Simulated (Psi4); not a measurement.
**SiH4 (silane): HF/STO-3G**

What is the energy change on altering one bond length of SiH4 (silane) at HF/STO-3G? 

Program for the calculation: Psi4 1.11.

3 further runs of the same task are left out: 3 that didn't finish.

**Experimental background.**

All values here are for the gas-phase molecule and come from reference works, so they suit general comparison rather than fine tests. The Si–H bond length is given as 1.480 ± 0.005 Å [3], with 1.479 Å [1] and 1.481 Å [2] beside it.

The vibrational fundamentals include the symmetric stretch ν₁ (a₁) at 2187.0 cm⁻¹, the antisymmetric stretch ν₃ (t₂) at 2190.6 cm⁻¹ and the bend ν₄ (t₂) at 914.2 cm⁻¹ [7]. Anharmonicity puts the observed stretches roughly 80 cm⁻¹ below harmonic frequencies, far more than the gap between the two.

The standard enthalpy of formation of the gas is 34.3 kJ/mol [4]; another compilation gives 8.2 kcal/mol at 298.15 K [6], which is the same value within rounding. Relative to a static reaction energy from solid silicon and H₂, zero-point motion raises the enthalpy by about 20 kJ/mol, and thermal terms at room temperature lower it by about 10 kJ/mol.

The first ionisation energy is 11.00 ± 0.02 eV [10]. This corresponds to the adiabatic threshold; vertical ionisation lies more than 1 eV higher, because the cation distorts strongly from the tetrahedral shape.

For the Si 2p core level, Rydberg series limits in soft X-ray absorption lie at 107.2 eV (2p₃/₂) and 107.8 eV (2p₁/₂) [9]. The difference of 0.6 eV is the spin-orbit splitting. Photoelectron spectroscopy gives a Si 2p binding energy of 107.1 eV [12], slightly below both limits.

Gas-kinetic measurements give Arrhenius activation energies for hydrogen abstraction. For attack by CF₃ they are 4.9 kcal/mol with SiH₄ and 6.0 kcal/mol with SiD₄; for CH₃ they are 6.9 and 8.2 kcal/mol [8]. Deuteration thus raises the activation energy by 1.1 and 1.3 kcal/mol, in the direction expected from the lower zero-point energy of the Si–D bond. These are fitted rate parameters, not classical barrier heights.

The remaining values are less secure. The bend ν₂ (e) is listed at 974.6 cm⁻¹ [7], a little above the usual value of about 970 cm⁻¹. Stretching frequencies of 2180 cm⁻¹ (symmetric) and 2183 cm⁻¹ (antisymmetric) [1] are old and several cm⁻¹ too low. A formation enthalpy of 30.54 kJ/mol [5] is likewise an older figure, below the now usual 34 kJ/mol. The average dipole polarizability of 5.44 × 10⁻²⁴ cm³ [11] is unusually high, the usual value being about 4.8 × 10⁻²⁴ cm³.

Sources

[1] a printed reference work, on XH stretching frequencies of simple hydrides
[2] a printed reference work, on equilibrium geometries of small hydride molecules
[3] a printed reference work, on bond lengths and angles of inorganic molecules
[4] a printed reference work, on standard thermodynamic data of inorganic substances
[5] a printed reference work, on standard thermochemical data of inorganic and organic substances
[6] a printed reference work, on standard thermochemical properties of inorganic compounds
[7] a printed reference work, on vibrational frequencies of small polyatomic molecules
[8] a printed reference work, on gas-phase hydrogen abstraction by radicals from silanes
[9] a printed reference work, on synchrotron absorption and photoionization spectroscopy of molecules
[10] a printed reference work, on ionisation energies of gas-phase atoms and small molecules
[11] a printed reference work, on average electric dipole polarizabilities of molecules
[12] a printed reference work, on core-level binding energies from photoelectron spectroscopy

This is context; the session makes no direct comparison.

## (1) Starting point

SiH4 has 5 atoms, charge 0, and is taken as a singlet. As SMILES, `[SiH4]`. The shape is that of a PBE0-D4/def2-TZVP optimisation.

Bond lengths: Si1–H2 1.485 Å, Si1–H3 1.485 Å, Si1–H4 1.485 Å, Si1–H5 1.485 Å. Angles: H2–Si1–H3 109.5°, H2–Si1–H4 109.5°, H2–Si1–H5 109.5°, H3–Si1–H4 109.5°, H3–Si1–H5 109.5°, H4–Si1–H5 109.5°.

## (2) Energy and forces at HF/STO-3G

File calc.py:

```python
import psi4

psi4.set_memory(1600000000)
psi4.set_num_threads(1)
psi4.set_output_file('h4si.out', False)

m = psi4.geometry("""
0 1
Si     0.00000000     0.00000000    -0.00018897
H      1.82849900    -1.30088746     1.68355700
H     -2.51522547     0.08484870     1.23966034
H     -0.19861022    -1.39896425    -2.42376273
H      0.88533669     2.61500301    -0.49926564
units au
symmetry c1
no_reorient
no_com
""")

psi4.set_options({
    'basis': 'STO-3G',
    'puream': True,
    'e_convergence': 1e-09,
    'd_convergence': 1e-08,
    'scf_type': 'pk',
})

result, w = psi4.gradient('scf', return_wfn=True)
psi4.oeprop(w, 'MULLIKEN_CHARGES', 'LOWDIN_CHARGES', 'MAYER_INDICES', title='SCF')
print('gradient / Eh bohr^-1')
print(result.np.round(6))
print(f'energy = {w.energy():.10f} Eh')
for k, v in sorted(psi4.core.scalar_variables().items()):
    print(f'{k:45s} {v:18.10f}')
```

The run is started by

```
$ python calc.py
```

h4si.out:

```text
[...]
  Running in c1 symmetry.
[...]
  Nuclear repulsion =   21.270588284971325
[...]
  Multiplicity = 1
[...]
  Nalpha       = 9
  Nbeta        = 9
[...]
    Number of basis functions: 13
[...]
   @RHF iter   1:  -287.90675645046230   -1.42552e+00   4.32650e-03 ADIIS/DIIS
[...]
   @RHF iter   6:  -287.90906906733659    0.00000e+00   9.12916e-10 DIIS
[...]
    Orbital Energies [Eh]
    ---------------------
    Doubly Occupied:
       1A    -67.971194     2A     -5.954143     3A     -3.979457
       4A     -3.979456     5A     -3.979456     6A     -0.686887
       7A     -0.420374     8A     -0.420347     9A     -0.420327
[...]
  @RHF Final Energy:  -287.90906906733659
   => Energetics <=
    Nuclear Repulsion Energy =             21.2705882849713248
    One-Electron Energy =                -442.7360324160018763
    Two-Electron Energy =                 133.5563750636939346
    Total Energy =                       -287.9090690673366453
[...]
 Multipole Moments:
 ------------------------------------------------------------------------------------
     Multipole            Electronic (a.u.)      Nuclear  (a.u.)        Total (a.u.)
 ------------------------------------------------------------------------------------
 L = 1.  Multiply by 2.5417464519 to convert [e a0] to [Debye]
 Dipole X            :          0.0000029            0.0000000            0.0000029
 Dipole Y            :          0.0000170            0.0000000            0.0000170
 Dipole Z            :          0.0022027           -0.0024566           -0.0002539
 Magnitude           :                                                    0.0002545
[...]
  -Total Gradient:
     Atom            X                  Y                   Z
    ------   -----------------  -----------------  -----------------
       1       -0.000003557091    -0.000021125912    -0.000061166635
       2        0.021554433618    -0.015338370270     0.019867387514
       3       -0.029657700827     0.000995910981     0.014636178463
       4       -0.002341952931    -0.016493528232    -0.028563369434
       5        0.010448777231     0.030857113433    -0.005879029908
[...]
  Mulliken Charges: (a.u.)
   Center  Symbol    Alpha    Beta     Spin     Total
       1    SI     6.68959  6.68959  0.00000  0.62082
       2     H     0.57761  0.57761  0.00000 -0.15522
       3     H     0.57761  0.57761  0.00000 -0.15521
       4     H     0.57760  0.57760  0.00000 -0.15519
       5     H     0.57760  0.57760  0.00000 -0.15520
   Total alpha =  9.00000, Total beta =  9.00000, Total charge =  0.00000
  Lowdin Charges: (a.u.)
   Center  Symbol    Alpha    Beta     Spin     Total
       1    SI     6.69051  6.69051  0.00000  0.61898
[...]
```

On the terminal:

```text
gradient / Eh bohr^-1
[[-4.0000e-06 -2.1000e-05 -6.1000e-05]
 [ 2.1554e-02 -1.5338e-02  1.9867e-02]
 [-2.9658e-02  9.9600e-04  1.4636e-02]
 [-2.3420e-03 -1.6494e-02 -2.8563e-02]
 [ 1.0449e-02  3.0857e-02 -5.8790e-03]]
energy = -287.9090690673 Eh
CURRENT ENERGY                                   -287.9090690673
CURRENT REFERENCE ENERGY                         -287.9090690673
DD SOLVATION ENERGY                                 0.0000000000
HF KINETIC ENERGY                                 283.7198026794
HF POTENTIAL ENERGY                              -571.6288717467
HF TOTAL ENERGY                                  -287.9090690673
HF VIRIAL RATIO                                     2.0147655058
NUCLEAR REPULSION ENERGY                           21.2705882850
ONE-ELECTRON ENERGY                              -442.7360324160
PCM POLARIZATION ENERGY                             0.0000000000
PE ENERGY                                           0.0000000000
SCF ITERATION ENERGY                             -287.9090690673
SCF ITERATIONS                                      6.0000000000
SCF TOTAL ENERGY                                 -287.9090690673
TWO-ELECTRON ENERGY                               133.5563750637
```

Wall time 1.9 s (1 thread of Intel Xeon Platinum 8223CL at 3.00GHz (Skylake/Cascade Lake), shared host); peak memory 0.18 GiB.

## (3) The distorted shape: a single-point energy at HF/STO-3G

File job.json:

```json
{
 "schema_name": "qcschema_input",
 "schema_version": 1,
 "molecule": {
  "schema_name": "qcschema_molecule",
  "schema_version": 2,
  "symbols": ["Si", "H", "H", "H", "H"],
  "geometry": [-0.7082429, -2.09192493, 0.39905725, 1.1202561, -3.39281239, 2.08280322, -3.22346837, -2.00707623, 1.63890656, -0.90685311, -3.49088918, -2.02451651, 0.88533669, 2.61500301, -0.49926564],
  "molecular_charge": 0,
  "molecular_multiplicity": 1,
  "fix_symmetry": "c1"
 },
 "driver": "energy",
 "model": {
  "method": "hf",
  "basis": "STO-3G"
 },
 "keywords": {
  "reference": "rhf",
  "puream": true,
  "e_convergence": 1e-09,
  "d_convergence": 1e-08,
  "scf_type": "pk",
  "scf_properties": ["QUADRUPOLE", "LOWDIN_CHARGES", "WIBERG_LOWDIN_INDICES"]
 }
}
```

The run is started by

```
$ psi4 --qcschema job.json -n 1 --memory 1600MB
```

stdout:

```text
[...]
  Running in c1 symmetry.
[...]
  Nuclear repulsion =   18.856460818009932
[...]
  Multiplicity = 1
[...]
  Nalpha       = 9
  Nbeta        = 9
[...]
    Number of basis functions: 13
[...]
   @RHF iter   1:  -287.58971517641419   -1.28407e+00   1.43982e-02 ADIIS/DIIS
[...]
   @RHF iter   8:  -287.65770120954141   -5.68434e-13   5.40931e-09 DIIS
[...]
    Orbital Energies [Eh]
    ---------------------
    Doubly Occupied:
       1A    -67.979326     2A     -5.967061     3A     -3.991231
       4A     -3.991094     5A     -3.991094     6A     -0.671813
       7A     -0.433140     8A     -0.433097     9A     -0.211805
[...]
  @RHF Final Energy:  -287.65770120954141
   => Energetics <=
    Nuclear Repulsion Energy =             18.8564608180099320
    One-Electron Energy =                -437.6889988142719403
    Two-Electron Energy =                 131.1748367867205900
    Total Energy =                       -287.6577012095414148
[...]
 Multipole Moments:
 ------------------------------------------------------------------------------------
     Multipole            Electronic (a.u.)      Nuclear  (a.u.)        Total (a.u.)
 ------------------------------------------------------------------------------------
 L = 1.  Multiply by 2.5417464519 to convert [e a0] to [Debye]
 Dipole X            :         -0.4699451            0.3068421           -0.1631030
 Dipole Y            :         -1.3880771            0.9063142           -0.4817629
 Dipole Z            :          0.2642928           -0.1725617            0.0917311
 Magnitude           :                                                    0.5168294
 L = 2.  Multiply by 1.3450342976 to convert [e a0^2] to [Debye ang]
 Quadrupole XX       :        -23.4748787           12.2260732          -11.2488054
 Quadrupole XY       :         -5.8548809            5.1197670           -0.7351139
[...]
```

The result, in JSON:

```text
{
 "driver": "energy",
 "model": {
  "method": "hf",
  "basis": "STO-3G"
 },
 "success": true,
 "return_result": -287.6577012095414,
 "properties": {
  "calcinfo_nbasis": 13,
  "calcinfo_nmo": 13,
  "calcinfo_nalpha": 9,
  "calcinfo_nbeta": 9,
  "calcinfo_natom": 5,
  "nuclear_repulsion_energy": 18.856460818009932,
  "return_energy": -287.6577012095414,
  "scf_one_electron_energy": -437.68899881427194,
  "scf_two_electron_energy": 131.1748367867206,
  "scf_dipole_moment": [-0.16310297711626887, -0.48176287979900745, 0.09173105394211323],
  "scf_total_energy": -287.6577012095414,
  "scf_iterations": 8
 }
}
```

It took 1.9 s on 1 thread of Intel Xeon Platinum 8223CL at 3.00GHz (Skylake/Cascade Lake), shared host; peak memory 0.18 GiB.

## (4) Outcome

Level: HF/STO-3G.

| quantity | value |
| --- | --- |
| first shape: total energy | -287.90907 Eh |
| first shape: dipole moment | 0.00 D |
| first shape: HOMO energy | -11.44 eV |
| first shape: LUMO energy | 14.05 eV |
| first shape: HOMO–LUMO gap | 25.49 eV |
| first shape: largest force on an atom | 1.702 eV/Å |
| distorted shape: total energy | -287.65770 Eh |
| distorted shape: dipole moment | 1.31 D |
| distorted shape: HOMO energy | -5.76 eV |
| distorted shape: LUMO energy | 3.95 eV |
| distorted shape: HOMO–LUMO gap | 9.72 eV |
| energy change with the Si1–H5 bond stretched from 1.485 to 2.672 Å | 6.840 eV |

What this shows: One bond (distorted shape) is far stretched, which a spin-restricted single reference describes badly; a broken-symmetry solution may lie lower. With the Si1–H5 bond stretched from 1.485 to 2.672 Å the energy rises by 6.84 eV (158 kcal/mol). The first shape isn't relaxed at this level, so the change isn't measured from a minimum. A restricted reference can't describe the breaking bond well at this length. The minimal basis adds a large error of its own. The largest force (first shape) is 1.70 eV/Å: the shape isn't a stationary point for this species at this level.
